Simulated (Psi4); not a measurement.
**A workflow on C2F4 (SMILES FC(F)=C(F)F)**

Aim: a geometry optimisation (singlet C2F4, wB97X-D/def2-SVPD), then the energy (doublet [C2F4]+, U-wB97X-D/def2-SVPD), then a geometry optimisation (doublet [C2F4]+, U-wB97X-D/def2-SVPD), then the energy (doublet [C2F4]−, U-wB97X-D/def2-SVPD), then a geometry optimisation (doublet [C2F4]−, U-wB97X-D/def2-SVPD) of C2F4. 

The results are computed with Psi4 1.11.

**What is known from experiment.**

Tetrafluoroethylene, C₂F₄: measured energies and geometry of the free molecule

These values for gaseous C₂F₄ come from reference works. Dissociative photoionization gives 0 K onsets of 13.717 ± 0.007 eV for CF₃⁺ + CF, 13.740 ± 0.01 eV for CF⁺ + CF₃ and 14.16 ± 0.04 eV for CF₂⁺ + CF₂ [1]. The first two channels differ only in which fragment carries the charge, so their separation of 0.023 eV is the difference between the ionization energies of CF and CF₃. The 0 K onset for CF⁺ + CF₂ + F is 17.39 ± 0.06 eV [1]. It lies 3.65 eV above that for CF⁺ + CF₃, which corresponds to the energy needed to remove F from CF₃. Loss of F from excited states, giving C₂F₃⁺, sets in at 15.88 ± 0.03 eV [1]; this onset is better taken as an upper limit to the ground-state reaction energy than as that energy itself.

The first ionization potential is 10.12 eV [2], close to the well-known adiabatic value. A vertical energy calculated at the neutral geometry lies higher, because the C=C bond lengthens on ionization.

The C–F bond length from gas electron diffraction is 1.319 Å [5]. The F–C–F angle is given as 112.4° [4] and as 114° [3]; the latter is an older, rounded value, and the former is preferred.

The compiled formation enthalpies are doubtful. They are −155.5 kcal/mol at 298.15 K and −154.68 kcal/mol at 0 K [7], and −650.6 kJ/mol [6], which is the 298.15 K value in other units and not independent support. All are old and not negative enough: the usual room-temperature value is now about −675 kJ/mol.

Sources

[1] a printed reference work, on dissociative photoionization thermochemistry of fluorinated ethenes
[2] a printed reference work, on ionization potentials of molecular species
[3] a printed reference work, on bond angles and electron pair repulsion in molecules
[4] a printed reference work, on molecular geometry and bond angles from electron pair domains
[5] a printed reference work, on gas-phase molecular structures of organic and organometallic molecules
[6] a printed reference work, on thermochemistry of gases and solids in plasma processing
[7] a printed reference work, on thermochemical properties of small carbon compounds

The runs below aren't set against these values.

**1. The structure to begin with**

C2F4 has 6 atoms, charge 0, and is taken as a singlet. SMILES: `FC(F)=C(F)F`. The shape is that of a PBE0-D4/def2-TZVP optimisation. The run starts from this shape.

Bond lengths: F1–C2 1.310 Å, C2–F3 1.310 Å, C2–C4 1.320 Å, C4–F5 1.310 Å, C4–F6 1.310 Å. Angles: F1–C2–F3 113.3°, F1–C2–C4 123.4°, F3–C2–C4 123.4°, C2–C4–F5 123.4°, C2–C4–F6 123.4°, F5–C4–F6 113.3°.

**2. A structure relaxation at wB97X-D/def2-SVPD (density fitting) (run 1)**

File c2f4.inp:

```
memory 1600 MB

molecule {
  0 1
  F      1.169200    -1.134500    -0.708000
  C      0.202500    -0.640200     0.025700
  F     -0.337500    -1.520600     0.832300
  C     -0.188400     0.618800    -0.041100
  F      0.351500     1.499300    -0.847600
  F     -1.155200     1.113100     0.692600
  symmetry c1
}

set basis def2-SVPD

e_tot, wfn = opt('wb97x-d', return_wfn=True)
```

Command:

```bash
$ psi4 -n 1 c2f4.inp c2f4.out
```

c2f4.out:

```text
[...]
  Running in c1 symmetry.
[...]
  Nuclear repulsion =  245.555220689731556
[...]
  Multiplicity = 1
[...]
  Nalpha       = 24
  Nbeta        = 24
[...]
    Number of basis functions: 132
[...]
   @DF-RKS iter   1:  -474.98478176140520   -1.18044e-01   3.39701e-03 ADIIS/DIIS
[...]
   @DF-RKS iter   6:  -475.04917944538943   -3.63798e-12   4.02093e-09 DIIS
[...]
  @DF-RKS Final Energy:  -475.04917944538943
   => Energetics <=
    Nuclear Repulsion Energy =            245.1873914663590881
    One-Electron Energy =               -1145.0626740235306897
    Two-Electron Energy =                 461.9823189358950799
    DFT Exchange-Correlation Energy =     -37.1552123368269989
    Empirical Dispersion Energy =          -0.0010034872858563
    VV10 Nonlocal Energy =                  0.0000000000000000
    Total Energy =                       -475.0491794453894272
[...]
 Multipole Moments:
 ------------------------------------------------------------------------------------
     Multipole            Electronic (a.u.)      Nuclear  (a.u.)        Total (a.u.)
 ------------------------------------------------------------------------------------
 L = 1.  Multiply by 2.5417464519 to convert [e a0] to [Debye]
 Dipole X            :          0.0000195            0.0000171            0.0000366
 Dipole Y            :         -0.0000025            0.0000044            0.0000019
 Dipole Z            :         -0.0000256            0.0000007           -0.0000249
 Magnitude           :                                                    0.0000443
[...]
  -Total Gradient:
     Atom            X                  Y                   Z
    ------   -----------------  -----------------  -----------------
       1        0.000029945601    -0.000012310076    -0.000025073039
       2       -0.000003486494     0.000027725802    -0.000003602834
       3       -0.000022764631    -0.000028039218     0.000029545442
       4        0.000015489524    -0.000026852734    -0.000003086766
       5        0.000018610643     0.000025257408    -0.000027277997
       6       -0.000037831727     0.000014183929     0.000029284242
[...]
```

The script printed:

```text
Optimizer: Optimization complete!
```

Wall time 23 s (1 thread of Intel Xeon 6975P-C (Granite Rapids), shared host); peak memory 0.91 GiB.

The path in brief:

| step | energy from the first frame kept (eV) | largest force (eV/Å) |
| --- | --- | --- |
| 0 | 0.0000 | 0.4438 |
| 1 | -0.0018 | 0.0362 |
| 2 | -0.0018 | 0.0026 |

After the run. Bond lengths: F1–C2 1.311 Å, C2–F3 1.311 Å, C2–C4 1.327 Å, C4–F5 1.311 Å, C4–F6 1.311 Å. Angles: F1–C2–F3 113.3°, F1–C2–C4 123.4°, F3–C2–C4 123.4°, C2–C4–F5 123.4°, C2–C4–F6 123.4°, F5–C4–F6 113.3°.

**3. The doublet cation: the energy at U-wB97X-D/def2-SVPD (density fitting) (run 2)**

File input.in:

```
memory 1600 mb

molecule m {
  1 2
  F
  C 1 r2
  F 2 r3 1 a3
  C 2 r4 1 a4 3 d4
  F 4 r5 2 a5 1 d5
  F 4 r6 5 a6 2 d6

  r2 = 1.31072
  r3 = 1.310728
  a3 = 113.28943
  r4 = 1.327124
  a4 = 123.35591
  d4 = -179.99855
  r5 = 1.31072
  a5 = 123.35612
  d5 = -0.0001
  r6 = 1.310731
  a6 = 113.28942
  d6 = -179.99877
  symmetry c1
}

set globals {
  basis     def2-SVPD
  reference uks
}

energy('wb97x-d')
```

Command:

```bash
$ psi4 -n 1 input.in input.out
```

input.out:

```text
[...]
  Running in c1 symmetry.
[...]
  Nuclear repulsion =  245.187420675798705
[...]
  Multiplicity = 2
[...]
  Nalpha       = 24
  Nbeta        = 23
[...]
    Number of basis functions: 132
[...]
   @DF-UKS iter   1:  -474.56869306614931    2.86040e-01   3.79767e-03 ADIIS/DIIS
[...]
   @DF-UKS iter   8:  -474.66537505663791   -1.01779e-07   4.41120e-07 DIIS
[...]
   @S^2 Observed:                7.515626288E-01
[...]
    Orbital Energies [Eh]
    ---------------------
    Alpha Occupied:
       1A    -25.186757     2A    -25.186720     3A    -25.186690
       4A    -25.186613     5A    -10.846294     6A    -10.845386
       7A     -1.709658     8A     -1.691650     9A     -1.644590
      10A     -1.631369    11A     -1.250561    12A     -1.052853
      13A     -1.019851    14A     -1.009616    15A     -0.974473
      16A     -0.958830    17A     -0.915622    18A     -0.873830
      19A     -0.858110    20A     -0.850712    21A     -0.840268
      22A     -0.837030    23A     -0.817682    24A     -0.677689
    Alpha Virtual:
      25A     -0.237102    26A     -0.170507    27A     -0.131640
[...]
  @DF-UKS Final Energy:  -474.66537505663791
   => Energetics <=
    Nuclear Repulsion Energy =            245.1874206757987054
    One-Electron Energy =               -1131.2636154364763570
    Two-Electron Energy =                 448.3028125019269510
    DFT Exchange-Correlation Energy =     -36.8909893108670701
    Empirical Dispersion Energy =          -0.0010034870200646
    VV10 Nonlocal Energy =                  0.0000000000000000
    Total Energy =                       -474.6653750566379131
[...]
 Multipole Moments:
 ------------------------------------------------------------------------------------
     Multipole            Electronic (a.u.)      Nuclear  (a.u.)        Total (a.u.)
 ------------------------------------------------------------------------------------
 L = 1.  Multiply by 2.5417464519 to convert [e a0] to [Debye]
 Dipole X            :          0.0000097            0.0000128            0.0000224
 Dipole Y            :          0.0000336            0.0000062            0.0000398
 Dipole Z            :         -0.0000593           -0.0000102           -0.0000694
 Magnitude           :                                                    0.0000831
[...]
```

Wall time 8.7 s (1 thread of Intel Xeon 6975P-C (Granite Rapids), shared host); peak memory 0.83 GiB.

**4. The doublet cation: a geometry optimisation at U-wB97X-D/def2-SVPD (density fitting) (run 3)**

File calc.in:

```
memory 1600 mb

molecule mol {
  1 2
  F
  C 1 1.31072
  F 2 1.310728 1 113.28943
  C 2 1.327124 1 123.35591 3 -179.99855
  F 4 1.31072 2 123.35612 1 -0.0001
  F 4 1.310731 5 113.28942 2 -179.99877
  symmetry c1
}

set {
  basis def2-SVPD
  reference uks
  geom_maxiter 50
}

optimize('wb97x-d')
```

Command:

```bash
$ psi4 calc.in calc.out -n 1
```

calc.out:

```text
[...]
  Running in c1 symmetry.
[...]
  Nuclear repulsion =  245.187420675798705
[...]
  Multiplicity = 2
[...]
  Nalpha       = 24
  Nbeta        = 23
[...]
    Number of basis functions: 132
[...]
   @DF-UKS iter   1:  -474.56869306614931    2.86040e-01   3.79767e-03 DIIS/ADIIS
[...]
   @DF-UKS iter   7:  -474.68689885732147   -2.61480e-12   6.54685e-09 DIIS
[...]
   @S^2 Observed:                7.514036577E-01
[...]
  @DF-UKS Final Energy:  -474.68689885732147
   => Energetics <=
    Nuclear Repulsion Energy =            249.5278437459353711
    One-Electron Energy =               -1139.7489871288655650
    Two-Electron Energy =                 452.4987754657070695
    DFT Exchange-Correlation Energy =     -36.9635329821944438
    Empirical Dispersion Energy =          -0.0009979579038220
    VV10 Nonlocal Energy =                  0.0000000000000000
    Total Energy =                       -474.6868988573214665
[...]
 Multipole Moments:
 ------------------------------------------------------------------------------------
     Multipole            Electronic (a.u.)      Nuclear  (a.u.)        Total (a.u.)
 ------------------------------------------------------------------------------------
 L = 1.  Multiply by 2.5417464519 to convert [e a0] to [Debye]
 Dipole X            :          0.0000151            0.0000261            0.0000412
 Dipole Y            :          0.0000003            0.0000002            0.0000005
 Dipole Z            :         -0.0000005           -0.0000002           -0.0000008
 Magnitude           :                                                    0.0000412
[...]
  -Total Gradient:
     Atom            X                  Y                   Z
    ------   -----------------  -----------------  -----------------
       1       -0.000002461257    -0.000003819099     0.000092685563
       2        0.000005801165     0.000103620402     0.000061607592
       3       -0.000002461357     0.000079633897    -0.000047398052
       4        0.000001656031    -0.000103543832    -0.000061733518
       5       -0.000001340472    -0.000079655428     0.000047462188
       6       -0.000001340374     0.000003765967    -0.000092627064
[...]
```

On the terminal:

```text
Optimizer: Optimization complete!
```

It took 53 s on 1 thread of Intel Xeon 6975P-C (Granite Rapids), shared host; peak memory 0.92 GiB.

Step by step:

| step | energy from the first frame kept (eV) | largest force (eV/Å) |
| --- | --- | --- |
| 0 | 0.0000 | 8.6230 |
| 1 | -0.5564 | 1.7332 |
| 2 | -0.5846 | 0.1440 |
| 3 | -0.5857 | 0.0724 |
| 4 | -0.5857 | 0.0062 |

After the run. Bond lengths: F1–C2 1.257 Å, C2–F3 1.257 Å, C2–C4 1.421 Å, C4–F5 1.257 Å, C4–F6 1.257 Å. Angles: F1–C2–F3 118.4°, F1–C2–C4 120.8°, F3–C2–C4 120.8°, C2–C4–F5 120.8°, C2–C4–F6 120.8°, F5–C4–F6 118.4°.

(Part 1 of 2 ends here.)
